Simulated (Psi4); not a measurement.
# GeH4 (SMILES [H][Ge]([H])([H])[H]): levels of theory compared

Aim: a comparison of 6 runs (HF/def2-SVP, PBE0/def2-SVP, wB97X/def2-TZVP, wB97X-D3(BJ)/cc-pVTZ-DK, EOM-CCSD/6-31G, REMP2/aug-cc-pVDZ-DK) of GeH4. 

The calculation is run with Psi4 1.11.

5 further runs of the same task are left out: 4 for a known fault of the program, 1 set aside as unsound or not needed.

**Experimental background.**

All the values below are taken from reference works and serve as general checks on a calculation rather than fine tests.

The Ge-H bond length of the tetrahedral molecule is given as 1.5251 Å, from infrared and Raman spectroscopy [2], and as 1.527 Å [1]. The two differ by about 0.002 Å, so either can serve as the reference for a computed geometry.

The fundamentals from vibrational spectroscopy are ν1 (a1) at 2106 cm⁻¹, ν2 (e) at 930.9 cm⁻¹, ν3 (t2) at 2113.6 cm⁻¹ and ν4 (t2) at 819.3 cm⁻¹ [3]. The antisymmetric stretch is also listed at 2114 cm⁻¹ [1]. In these older values the two stretches lie about 8 cm⁻¹ apart; later high-resolution work puts them closer still, within roughly 1 cm⁻¹, so their order is a poor test of a harmonic calculation. Against a static calculation, zero-point motion lengthens the bond by roughly 0.01 Å, and anharmonicity lowers the stretching fundamentals by roughly 80 cm⁻¹ from their harmonic values.

Soft X-ray absorption shows Ge 3p excitation lines at 124.7 and 129.7 eV [4]. These compare with energies of core-excited states, not with ground-state orbital energies.

The ⁷³Ge NMR shift is −283.7 ppm relative to Me4Ge [5], probably measured in the liquid or in solution rather than in the gas, so it is only a rough guide for the free molecule; a computed counterpart needs the shielding of both molecules at the same level of theory.

Two energies call for caution. The proton affinity, for formation of GeH5⁺, is 166.2 kcal/mol from work of 1980 [6]; it is tied to the scale of its time, and the later scale is higher. The first ionisation potential is listed as 11.33 eV [6], an old onset value well above the adiabatic threshold of about 10.5 eV from later photoionisation work, and it is not a sound reference for an adiabatic calculation.

Sources

[1] a printed reference work, on XH stretching frequencies of simple hydrides
[2] a printed reference work, on gas-phase molecular structures, bond lengths and angles
[3] a printed reference work, on vibrational frequencies of small polyatomic molecules
[4] a printed reference work, on synchrotron absorption and photoionization spectroscopy of molecules
[5] a printed reference work, on NMR chemical shifts of germanium, tin and lead
[6] a printed reference work, on gas-phase ion energetics and ionization potentials

The runs below aren't set against these values.

## 1. The molecule

GeH4 has 5 atoms, charge 0, and is taken as a singlet. As SMILES, `[H][Ge]([H])([H])[H]`. The shape comes from GFN2-xTB, which is rough for such elements, and wasn't checked as a minimum.

Bond lengths: Ge1–H2 1.482 Å, Ge1–H3 1.483 Å, Ge1–H4 1.482 Å, Ge1–H5 1.483 Å. Angles: H2–Ge1–H3 109.4°, H2–Ge1–H4 109.5°, H2–Ge1–H5 109.5°, H3–Ge1–H4 109.6°, H3–Ge1–H5 109.5°, H4–Ge1–H5 109.4°.

## 2. Energy and gradient at HF/def2-SVP (run 1)

The input, geh4.dat:

```
memory 1.6 GB

molecule {
  0 1
  Ge     0.000120     0.000440    -0.000220
  H      0.011480    -0.018150     1.481920
  H      1.394900     0.010030    -0.503500
  H     -0.707610     1.213950    -0.473620
  H     -0.698890    -1.206270    -0.504580
  symmetry c1
  no_reorient
  no_com
}

set basis def2-SVP
set puream true
set e_convergence 1e-09
set d_convergence 1e-08
set scf_type pk

gradient('scf')
```

On the command line:

```sh
$ psi4 -i geh4.dat -o geh4.out -n 1
```

geh4.out:

```text
[...]
  Running in c1 symmetry.
[...]
  Nuclear repulsion =   46.996950796957861
[...]
  Multiplicity = 1
[...]
  Nalpha       = 18
  Nbeta        = 18
[...]
    Number of basis functions: 52
[...]
   @RHF iter   1: -2076.28715560296723   -2.78967e+00   4.03759e-02 ADIIS/DIIS
[...]
   @RHF iter   9: -2077.40989503823721   -1.81899e-12   2.53197e-09 DIIS
[...]
    Orbital Energies [Eh]
    ---------------------
    Doubly Occupied:
       1A   -405.187322     2A    -52.116711     3A    -46.217637
       4A    -46.217635     5A    -46.217631     6A     -7.174040
       7A     -5.152060     8A     -5.152055     9A     -5.152051
      10A     -1.626217    11A     -1.626210    12A     -1.626204
      13A     -1.621702    14A     -1.621688    15A     -0.749584
      16A     -0.479403    17A     -0.479183    18A     -0.479046
[...]
  @RHF Final Energy: -2077.40989503823721
   => Energetics <=
    Nuclear Repulsion Energy =             46.9969507969578615
    One-Electron Energy =               -2991.0209310333862049
    Two-Electron Energy =                 866.6140851981911055
    Total Energy =                      -2077.4098950382376643
[...]
 Multipole Moments:
 ------------------------------------------------------------------------------------
     Multipole            Electronic (a.u.)      Nuclear  (a.u.)        Total (a.u.)
 ------------------------------------------------------------------------------------
 L = 1.  Multiply by 2.5417464519 to convert [e a0] to [Debye]
 Dipole X            :         -0.0067848            0.0070298            0.0002449
 Dipole Y            :         -0.0246625            0.0257759            0.0011134
 Dipole Z            :          0.0124868           -0.0128879           -0.0004012
 Magnitude           :                                                    0.0012085
[...]
  -Total Gradient:
     Atom            X                  Y                   Z
    ------   -----------------  -----------------  -----------------
       1       -0.000028195147     0.000240846895     0.000127245613
       2       -0.000120288387     0.000270040309    -0.021102005436
       3       -0.019572179728    -0.000217246823     0.007160852729
       4        0.009932281615    -0.017248888213     0.006748175530
       5        0.009788381647     0.016955247831     0.007065731564
[...]
```

Run time: 3.6 s. Hardware: 1 thread of AMD EPYC 7R43 (Zen 3), shared host; peak memory 0.21 GiB.

## 3. Energy and gradient at PBE0/def2-SVP (run 2)

The input, geh4.inp:

```
memory 1600 MB

molecule molecule1 {
  0 1
  Ge     0.000120     0.000440    -0.000220
  H      0.011480    -0.018150     1.481920
  H      1.394900     0.010030    -0.503500
  H     -0.707610     1.213950    -0.473620
  H     -0.698890    -1.206270    -0.504580
  units angstrom
  symmetry c1
  no_reorient
  no_com
}

set {
  reference rks
  puream true
  e_convergence 1e-09
  d_convergence 1e-08
  scf_type pk
  dft_radial_points 99
  dft_spherical_points 590
}

e_tot, wfn = gradient("pbe0/def2-SVP", return_wfn=True)
oeprop(wfn, "WIBERG_LOWDIN_INDICES", "MULLIKEN_CHARGES", "LOWDIN_CHARGES", title="PBE0")
```

On the command line:

```sh
$ psi4 geh4.inp geh4.out -n 1
```

geh4.out:

```text
[...]
  Running in c1 symmetry.
[...]
  Nuclear repulsion =   46.996950796957861
[...]
  Multiplicity = 1
[...]
  Nalpha       = 18
  Nbeta        = 18
[...]
    Number of basis functions: 52
[...]
   @RKS iter   1: -2077.43643306814192   -1.79834e+00   4.59011e-02 DIIS/ADIIS
[...]
   @RKS iter   9: -2078.85136664721767   -4.54747e-13   1.58232e-09 DIIS
[...]
  @RKS Final Energy: -2078.85136664721767
   => Energetics <=
    Nuclear Repulsion Energy =             46.9969507969578615
    One-Electron Energy =               -2990.3968421024801501
    Two-Electron Energy =                 925.1214534238140459
    DFT Exchange-Correlation Energy =     -60.5729287655093174
    Empirical Dispersion Energy =           0.0000000000000000
    VV10 Nonlocal Energy =                  0.0000000000000000
    Total Energy =                      -2078.8513666472176737
[...]
 Multipole Moments:
 ------------------------------------------------------------------------------------
     Multipole            Electronic (a.u.)      Nuclear  (a.u.)        Total (a.u.)
 ------------------------------------------------------------------------------------
 L = 1.  Multiply by 2.5417464519 to convert [e a0] to [Debye]
 Dipole X            :         -0.0068521            0.0070298            0.0001777
 Dipole Y            :         -0.0249229            0.0257759            0.0008530
 Dipole Z            :          0.0126068           -0.0128879           -0.0002811
 Magnitude           :                                                    0.0009155
[...]
  -Total Gradient:
     Atom            X                  Y                   Z
    ------   -----------------  -----------------  -----------------
       1       -0.000033523528     0.000216535279     0.000135838628
       2       -0.000123312798     0.000270855845    -0.020991392588
       3       -0.019484576726    -0.000203828967     0.007115617554
       4        0.009896452986    -0.017156936944     0.006708595608
       5        0.009744724319     0.016874129459     0.007030814619
[...]
  Mulliken Charges: (a.u.)
   Center  Symbol    Alpha    Beta     Spin     Total
       1    GE    15.88474 15.88474  0.00000  0.23053
       2     H     0.52884  0.52884  0.00000 -0.05768
       3     H     0.52880  0.52880  0.00000 -0.05760
       4     H     0.52881  0.52881  0.00000 -0.05762
       5     H     0.52882  0.52882  0.00000 -0.05763
   Total alpha = 18.00000, Total beta = 18.00000, Total charge =  0.00000
  Lowdin Charges: (a.u.)
   Center  Symbol    Alpha    Beta     Spin     Total
       1    GE    15.88183 15.88183  0.00000  0.23635
[...]
```

Run time: 12 s. Hardware: 1 thread of AMD EPYC 7R43 (Zen 3), shared host; peak memory 0.62 GiB.

Runs 3 to 5 aren't shown in full; the table further down has their settings and results.

## 4. A single-point energy at REMP2/aug-cc-pVDZ-DK (density fitting, density fitting for correlation) (run 6)

The input, job.dat:

```
memory 1.6 GB

molecule geom {
  0 1
  Ge     0.000120     0.000440    -0.000220
  H      0.011480    -0.018150     1.481920
  H      1.394900     0.010030    -0.503500
  H     -0.707610     1.213950    -0.473620
  H     -0.698890    -1.206270    -0.504580
  units angstrom
  symmetry c1
}

set globals {
  scf_type disk_df
  freeze_core true
  cc_type df
}

E, wfn = energy('remp2/aug-cc-pVDZ-DK', return_wfn=True)
```

On the command line:

```sh
$ psi4 -i job.dat -o job.out -n 1
```

job.out:

```text
[...]
  Running in c1 symmetry.
[...]
  Nuclear repulsion =   46.996950796957861
[...]
  Multiplicity = 1
[...]
  Nalpha       = 18
  Nbeta        = 18
[...]
    Number of basis functions: 72
[...]
   @DF-RHF iter   1: -2064.97543448178340   -3.24022e+00   1.74355e-02 ADIIS/DIIS
[...]
   @DF-RHF iter   8: -2065.72612686845923   -8.82210e-11   8.91904e-09 DIIS
[...]
    Orbital Energies [Eh]
    ---------------------
    Doubly Occupied:
       1A   -399.146922     2A    -51.250279     3A    -45.926478
       4A    -45.926476     5A    -45.926473     6A     -7.042095
       7A     -5.124955     8A     -5.124951     9A     -5.124947
      10A     -1.610872    11A     -1.610866    12A     -1.610859
      13A     -1.606425    14A     -1.606414    15A     -0.746205
      16A     -0.478754    17A     -0.478534    18A     -0.478395
[...]
  @DF-RHF Final Energy: -2065.72612686845923
   => Energetics <=
    Nuclear Repulsion Energy =             46.9969507969578615
    One-Electron Energy =               -2983.8043543784860958
    Two-Electron Energy =                 871.0812767130692009
    Total Energy =                      -2065.7261268684592324
[...]
 Multipole Moments:
 ------------------------------------------------------------------------------------
     Multipole            Electronic (a.u.)      Nuclear  (a.u.)        Total (a.u.)
 ------------------------------------------------------------------------------------
 L = 1.  Multiply by 2.5417464519 to convert [e a0] to [Debye]
 Dipole X            :          0.0008315           -0.0006061            0.0002254
 Dipole Y            :          0.0032721           -0.0022224            0.0010497
 Dipole Z            :         -0.0014749            0.0011112           -0.0003637
 Magnitude           :                                                    0.0011335
[...]
	DF-MP2 Total Energy (a.u.)         : -2065.87112567276517
[...]
```

Run time: 7.5 s. Hardware: 1 thread of AMD EPYC 7R43 (Zen 3), shared host; peak memory 0.33 GiB.

## 5. All runs side by side

| run | level | integration grid | task | energy (Eh) | dipole moment (D) | HOMO energy (eV) | LUMO energy (eV) | wall time |
| --- | --- | --- | --- | --- | --- | --- | --- | --- |
| 1 | HF/def2-SVP | – | gradient | -2077.409895 | 0.00 | -13.04 | 4.78 | 3.6 s |
| 2 | PBE0/def2-SVP | 99 radial × 590 angular | gradient | -2078.851367 | 0.00 | -9.73 | 1.75 | 12 s |
| 3 | wB97X/def2-TZVP | 99 radial × 590 angular | energy | -2079.429119 | 0.00 | -12.24 | 3.41 | 14 s |
| 4 | wB97X-D3(BJ)/cc-pVTZ-DK (sfX2C, density fitting) | 75 radial × 302 angular | properties | -2101.176897 | 0.00 | -12.27 | 3.27 | 15 s |
| 5 | EOM-CCSD/6-31G | – | excited | -2077.581791 | – | -12.96 | 4.37 | 15 s |
| 6 | REMP2/aug-cc-pVDZ-DK (density fitting, density fitting for correlation) | – | energy | -2065.896876 | – | -13.02 | 1.01 | 7.5 s |

## 6. Outcome

| quantity | value |
| --- | --- |
| run 6: total energy | -2065.89688 Eh |
| run 6: HOMO energy (Hartree–Fock orbitals) | -13.02 eV |
| run 6: LUMO energy (Hartree–Fock orbitals) | 1.01 eV |
| run 6: HOMO–LUMO gap (Hartree–Fock orbitals) | 14.03 eV |
| run 6: correlation energy (9 core orbitals frozen) | -170.7 mEh |

**Reading.** Over runs 1, 2, 3, 4 the HOMO–LUMO gap runs from 11.48 eV (PBE0/def2-SVP) to 17.82 eV (HF/def2-SVP). Exact exchange widens orbital gaps. Totals of different functionals can't be ranked against each other. Some runs of one species differ in core potentials or relativity; totals across that change don't compare. In run 6 relativity is left out where basis or elements ask for it. All runs together took 67 s, the longest 15 s.
